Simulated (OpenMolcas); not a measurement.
# One shape, several levels: NClO (SMILES O=NCl)

Wanted: a comparison of 4 runs (MP2/cc-pVDZ, MP2/cc-pCVDZ, MP2/cc-pVTZ, MP2/cc-pCVTZ) of NClO. 

The results are computed with OpenMolcas 26.06.

**What is known from experiment.**

Nitrosyl chloride is a bent triatomic molecule in which nitrogen is the central atom, bonded to oxygen and to chlorine. The properties below refer to the gas and are compiled values from reference works.

The Cl–N–O angle is 113.3° in the r0 structure, which is an effective geometry for the ground vibrational level [6]. The rotational constants of that level are A0 = 2.849 cm⁻¹, B0 = 0.191 cm⁻¹ and C0 = 0.179 cm⁻¹ [6]. Since B0 and C0 differ by only 0.012 cm⁻¹ while A0 is some fifteen times larger, the molecule is a near-prolate asymmetric top. Its total dipole moment is 1.9 D [5], and its first ionisation energy is 10.87 ± 0.01 eV [4].

The enthalpy of formation of the gas from the elements is 51.71 kJ/mol at 298.15 K [1]; a second work lists the standard value as 51.7 kJ/mol [3]. For the ideal gas at 0 K it is 12.83 ± 0.2 kcal/mol [2], or about 54 kJ/mol. The difference of about 2 kJ/mol between the two temperatures is in line with the heat contents involved, as the elements together take up slightly more heat on warming than the compound does. Zero-point motion makes the 0 K enthalpy higher, by roughly 0.7 kcal/mol, than the static energy difference between the molecule and its elements.

Sources

[1] a printed reference work, on standard thermodynamic data of inorganic substances
[2] a printed reference work, on enthalpies of formation of small gas molecules
[3] a printed reference work, on standard thermodynamic properties of inorganic substances
[4] a printed reference work, on gas-phase ionization energies and ion thermochemistry of chlorine compounds
[5] a printed reference work, on dielectric and surface properties of inorganic substances
[6] a printed reference work, on rotational constants and geometry of small molecules

This is context; the session makes no direct comparison.

### 1 Starting point

NClO has 3 atoms, charge 0, and is taken as a singlet. As SMILES, `O=NCl`. The shape is that of a GFN2-xTB optimisation.

Bond lengths: O1–N2 1.163 Å, N2–Cl3 1.793 Å. Angles: O1–N2–Cl3 115.6°.

### 2 The energy at MP2/cc-pVDZ (run 1)

Input file job.inp:

```
&GATEWAY
 BasLib
 $CurrDir
 Coord
 3
 bohr
 O      1.88112787    -0.61612631     0.96876810
 N      0.01107380    -1.04197609    -0.10595694
 Cl    -1.89220167     1.65812129    -0.86281115
 Basis
 cc-pVDZ
 Group
 NoSym

&SEWARD

&SCF
 PrOrbitals
 1 1

&MBPT2
 Frozen
 7
```

The basis set cc-pVDZ is read from a file made from the Basis Set Exchange's data (not shown).

The run is started by

```sh
$ export MOLCAS_MEM=1860
$ pymolcas job.inp > job.log
```

The program printed:

```text
--- Start Module: gateway ---
[...]
--- Stop Module: gateway /rc=_RC_ALL_IS_WELL_ ---
[...]
      Basis functions           46
[...]
--- Start Module: scf ---
[...]
       Convergence after  13 Iterations
[...]
::    Total SCF energy                               -588.7106822720
[...]
      Total spin, S                                     0.0000000000
[...]
      Total electronic charge=   32.000000
      Total            charge=   -0.000000
[...]
      Dipole Moment (debye):
      Origin of the operator (angstrom)=   -0.2926    0.2732   -0.1316
                   X=  1.5735E-01               Y= -3.6507E-01               Z=  4.7320E-02           Total=  4.0035E-01
      Quadrupole Moment (debye*angstrom):
[...]
--- Stop Module: scf /rc=_RC_ALL_IS_WELL_ ---
--- Start Module: mbpt2 ---
[...]
WARNING!
Default frozen orbitals as non valence orbitals is overwritten by user input.
Default values:   7
[...]
       Reference weight ( Cref**2 )         =        0.85444
::    Total MBPT2 energy                             -589.2044031235
[...]
      Total MBPT2 calculations                           0.05      0.06
--- Stop Module: mbpt2 /rc=_RC_ALL_IS_WELL_ ---
[...]
```

It took 2.2 s on 1 thread of Arm Neoverse V1, shared host; peak memory 0.38 GiB.

### 3 A single-point energy at MP2/cc-pCVDZ (run 2)

Input file job.inp:

```
* ClNO MP2

&GATEWAY
  BasLib=$CurrDir
  Coord
  3
  bohr
  O      1.88112787    -0.61612631     0.96876810
  N      0.01107380    -1.04197609    -0.10595694
  Cl    -1.89220167     1.65812129    -0.86281115
  Basis=cc-pCVDZ
  Group=NoSym

&SEWARD

&SCF
  PrOrbitals=1 1

&MBPT2
  Frozen=7
```

The basis set cc-pCVDZ is read from a file made from the Basis Set Exchange's data (not shown).

The run is started by

```sh
$ export MOLCAS_MEM=1860
$ pymolcas job.inp > job.log
```

The program printed:

```text
--- Start Module: gateway ---
[...]
--- Stop Module: gateway /rc=_RC_ALL_IS_WELL_ ---
[...]
      Basis functions           63
[...]
--- Start Module: scf ---
[...]
       Convergence after  13 Iterations
[...]
::    Total SCF energy                               -588.7117072568
[...]
      Total spin, S                                     0.0000000000
[...]
      Total electronic charge=   32.000000
      Total            charge=   -0.000000
[...]
      Dipole Moment (debye):
      Origin of the operator (angstrom)=   -0.2926    0.2732   -0.1316
                   X=  1.4541E-01               Y= -3.5726E-01               Z=  4.1590E-02           Total=  3.8796E-01
      Quadrupole Moment (debye*angstrom):
[...]
--- Stop Module: scf /rc=_RC_ALL_IS_WELL_ ---
[...]
--- Start Module: mbpt2 ---
[...]
WARNING!
Default frozen orbitals as non valence orbitals is overwritten by user input.
Default values:   7
[...]
       Reference weight ( Cref**2 )         =        0.85360
::    Total MBPT2 energy                             -589.2137836391
[...]
      Total MBPT2 calculations                           0.09      0.11
--- Stop Module: mbpt2 /rc=_RC_ALL_IS_WELL_ ---
[...]
```

Run time: 3.3 s. Hardware: 1 thread of Arm Neoverse V1, shared host; peak memory 0.4 GiB.

Run 3 isn't shown in full; the table further down has it.

### 4 The energy at MP2/cc-pCVTZ (run 4)

Input file job.inp:

```
&GATEWAY
BASLIB
$CurrDir
COORD
3
bohr
O      1.88112787    -0.61612631     0.96876810
N      0.01107380    -1.04197609    -0.10595694
Cl    -1.89220167     1.65812129    -0.86281115
BASIS
cc-pCVTZ
GROUP
NoSym
&SEWARD
&SCF
PRORBITALS
1 1
&MBPT2
FROZEN
7
```

The basis set cc-pCVTZ is read from a file made from the Basis Set Exchange's data (not shown).

The run is started by

```sh
$ export MOLCAS_MEM=1860
$ pymolcas job.inp > job.log
```

The program printed:

```text
--- Start Module: gateway ---
[...]
--- Stop Module: gateway /rc=_RC_ALL_IS_WELL_ ---
[...]
      Basis functions          145
[...]
--- Start Module: scf ---
[...]
       Convergence after  13 Iterations
[...]
::    Total SCF energy                               -588.7669089450
[...]
      Total spin, S                                     0.0000000000
[...]
      Total electronic charge=   32.000000
      Total            charge=   -0.000000
[...]
      Dipole Moment (debye):
      Origin of the operator (angstrom)=   -0.2926    0.2732   -0.1316
                   X=  1.0928E-01               Y= -3.1462E-01               Z=  2.6298E-02           Total=  3.3409E-01
      Quadrupole Moment (debye*angstrom):
[...]
--- Stop Module: scf /rc=_RC_ALL_IS_WELL_ ---
[...]
--- Start Module: mbpt2 ---
[...]
WARNING!
Default frozen orbitals as non valence orbitals is overwritten by user input.
Default values:   7
[...]
       Reference weight ( Cref**2 )         =        0.83280
::    Total MBPT2 energy                             -589.4043986712
[...]
      Total MBPT2 calculations                           1.41      1.62
--- Stop Module: mbpt2 /rc=_RC_ALL_IS_WELL_ ---
[...]
```

Wall time 34 s (1 thread of Arm Neoverse V1, shared host); peak memory 1.2 GiB.

### 5 All runs side by side

| run | level | energy (Eh) | dipole moment (D) of the reference | HOMO energy (eV) | LUMO energy (eV) | wall time |
| --- | --- | --- | --- | --- | --- | --- |
| 1 | MP2/cc-pVDZ | -589.204403 | 0.40 | -11.96 | 1.56 | 2.2 s |
| 2 | MP2/cc-pCVDZ | -589.213784 | 0.39 | -11.96 | 1.56 | 3.3 s |
| 3 | MP2/cc-pVTZ | -589.394340 | 0.34 | -12.00 | 1.48 | 8.4 s |
| 4 | MP2/cc-pCVTZ | -589.404399 | 0.33 | -12.01 | 1.48 | 34 s |

### 6 Outcome

```
                                          quantity          value
                               run 4: total energy  -589.40440 Eh
         run 4: dipole moment (mean-field density)         0.33 D
        run 4: HOMO energy (Hartree–Fock orbitals)      -12.01 eV
        run 4: LUMO energy (Hartree–Fock orbitals)        1.48 eV
      run 4: HOMO–LUMO gap (Hartree–Fock orbitals)       13.49 eV
run 4: correlation energy (7 core orbitals frozen)     -637.5 mEh
```

In words: Over the runs the total energy spans 5.442 eV. All runs together took 48 s, the longest 34 s.
